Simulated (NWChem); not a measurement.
# SiH3 (SMILES [SiH3]): UHF/cc-pVTZ

We compute the energy of SiH3. Input form: an ASE script.

The results are computed with NWChem 7.3.0.

1 further run of the same task is left out (set aside as unsound or not needed). Runs told in other sessions of the task aren't counted.

**What is known from experiment.**

The silyl radical is a pyramid of $C_{3v}$ symmetry with three Si–H bonds and an unpaired electron in a silicon orbital of mixed 3s and 3p character; the values below are compiled ones from reference works. The 3p part of that orbital appears in ESR of the radical isolated in krypton, where the $^{29}\mathrm{Si}$ anisotropic coupling constant $B$ has a magnitude of $24$ G [5]. The isotropic $^{1}\mathrm{H}$ coupling of the matrix-trapped radical is $8.1$ G [6]. In krypton the radical rotates, and the observed $g_\perp = 2.005$ and $g_\parallel = 2.007$ [5] are motional averages, not the principal values of a fixed molecule.

The pyramid inverts through a planar form, and its umbrella mode $\nu_2$ ($A_1$) lies at $727.9\ \mathrm{cm^{-1}}$ in the gas [4]. This is an anharmonic interval in a double-well potential, so a harmonic frequency computed at the pyramidal minimum should lie above it.

For the energy of the bonds, the enthalpy of formation of the gas at $298$ K is given as $205.4 \pm 13$ kJ/mol [1] and as $200.4 \pm 2.5$ kJ/mol [2], which agree within their uncertainties. The $\mathrm{H_2Si{-}H}$ dissociation energy is listed as $268$ kJ/mol [3], which is low against the usual value of about $290$ kJ/mol and is doubtful as a benchmark. Adding an electron to the half-filled orbital releases $1.406$ eV, the electron affinity [3].

Sources

[1] a printed reference work, on heats of formation of free radicals
[2] a printed reference work, on enthalpies of formation of free radicals
[3] a printed reference work, on structure and properties of AH3 type molecules
[4] a printed reference work, on vibrational frequencies of pyramidal XH3 molecules
[5] a printed reference work, on ESR of matrix-isolated Group IV hydride radicals
[6] a printed reference work, on EPR hyperfine couplings of small inorganic radicals

This is context; the session makes no direct comparison.

**1. Starting point**

SiH3 has 4 atoms, charge 0, and is taken as a doublet. SMILES: `[SiH3]`. The Si1–H3 distance was set to 1.932 Å, away from the relaxed value.

Bond lengths: Si1–H2 1.486 Å, Si1–H4 1.486 Å. Angles: H2–Si1–H4 111.2°. A long bond or contact: Si1–H3 1.932 Å.

**2. A single-point energy at UHF/cc-pVTZ**

Contents of run.py:

```python
from ase import Atoms
from ase.calculators.nwchem import NWChem

mol = Atoms('SiHHH', positions=[
    [0.449142, 0.385566, -0.231285],
    [0.714512, 1.077766, 1.056645],
    [-0.224040, -1.401650, 0.060130],
    [-0.473528, 1.175716, -1.087245],
])

calc = NWChem(
    label='h3si',
    theory='scf',
    memory='2200 mb',
    basis='cc-pVTZ',
    basispar='spherical bse',
    scf={'nopen': '1', 'uhf': None, 'thresh': '1e-08', 'maxiter': '80'},
    task='energy',
)
mol.calc = calc

print(f"energy = {mol.get_potential_energy():.6f} eV")
```

Command:

```
$ export ASE_NWCHEM_COMMAND="nwchem PREFIX.nwi > PREFIX.nwo"
$ python run.py
```

Output:

```text
energy = -7907.626470 eV
```

The calculator wrote h3si.nwi:

```
title "h3si"

permanent_dir h3si

scratch_dir h3si

start h3si

geometry units angstrom nocenter noautosym noautoz
  Si 4.4914199999999999e-01 3.8556600000000002e-01 -2.3128499999999999e-01
  H  7.1451200000000004e-01 1.0777660000000000e+00 1.0566450000000001e+00
  H  -2.2403999999999999e-01 -1.4016500000000001e+00 6.0130000000000003e-02
  H  -4.7352800000000000e-01 1.1757160000000000e+00 -1.0872450000000000e+00
end

memory 2200 mb

basis spherical bse noprint
   * library cc-pVTZ
end

scf
  nopen 1
  uhf
  thresh 1e-08
  maxiter 80
end

task scf energy
```

h3si.nwo, shortened:

```text
[...]
         Total SCF energy =   -290.599915142947
      One electron energy =   -430.841449048128
      Two electron energy =    125.846562377417
 Nuclear repulsion energy =     14.394971527764
[... 7 lines left out ...]
          Final alpha eigenvalues
[... 23 lines left out ...]
          Final beta eigenvalues
[...]
```

It took 25 s on 1 thread of Intel Xeon at 2.80GHz (Skylake/Cascade Lake), shared host; peak memory 0.1 GiB.

**3. Outcome**

At UHF/cc-pVTZ:

| quantity | value |
| --- | --- |
| total energy | -290.59992 Eh |
| dipole moment | 0.89 D |
| HOMO energy (highest over α and β) | -9.35 eV |
| LUMO energy (lowest over α and β) | 0.94 eV |
| ⟨S²⟩ | 0.755 |
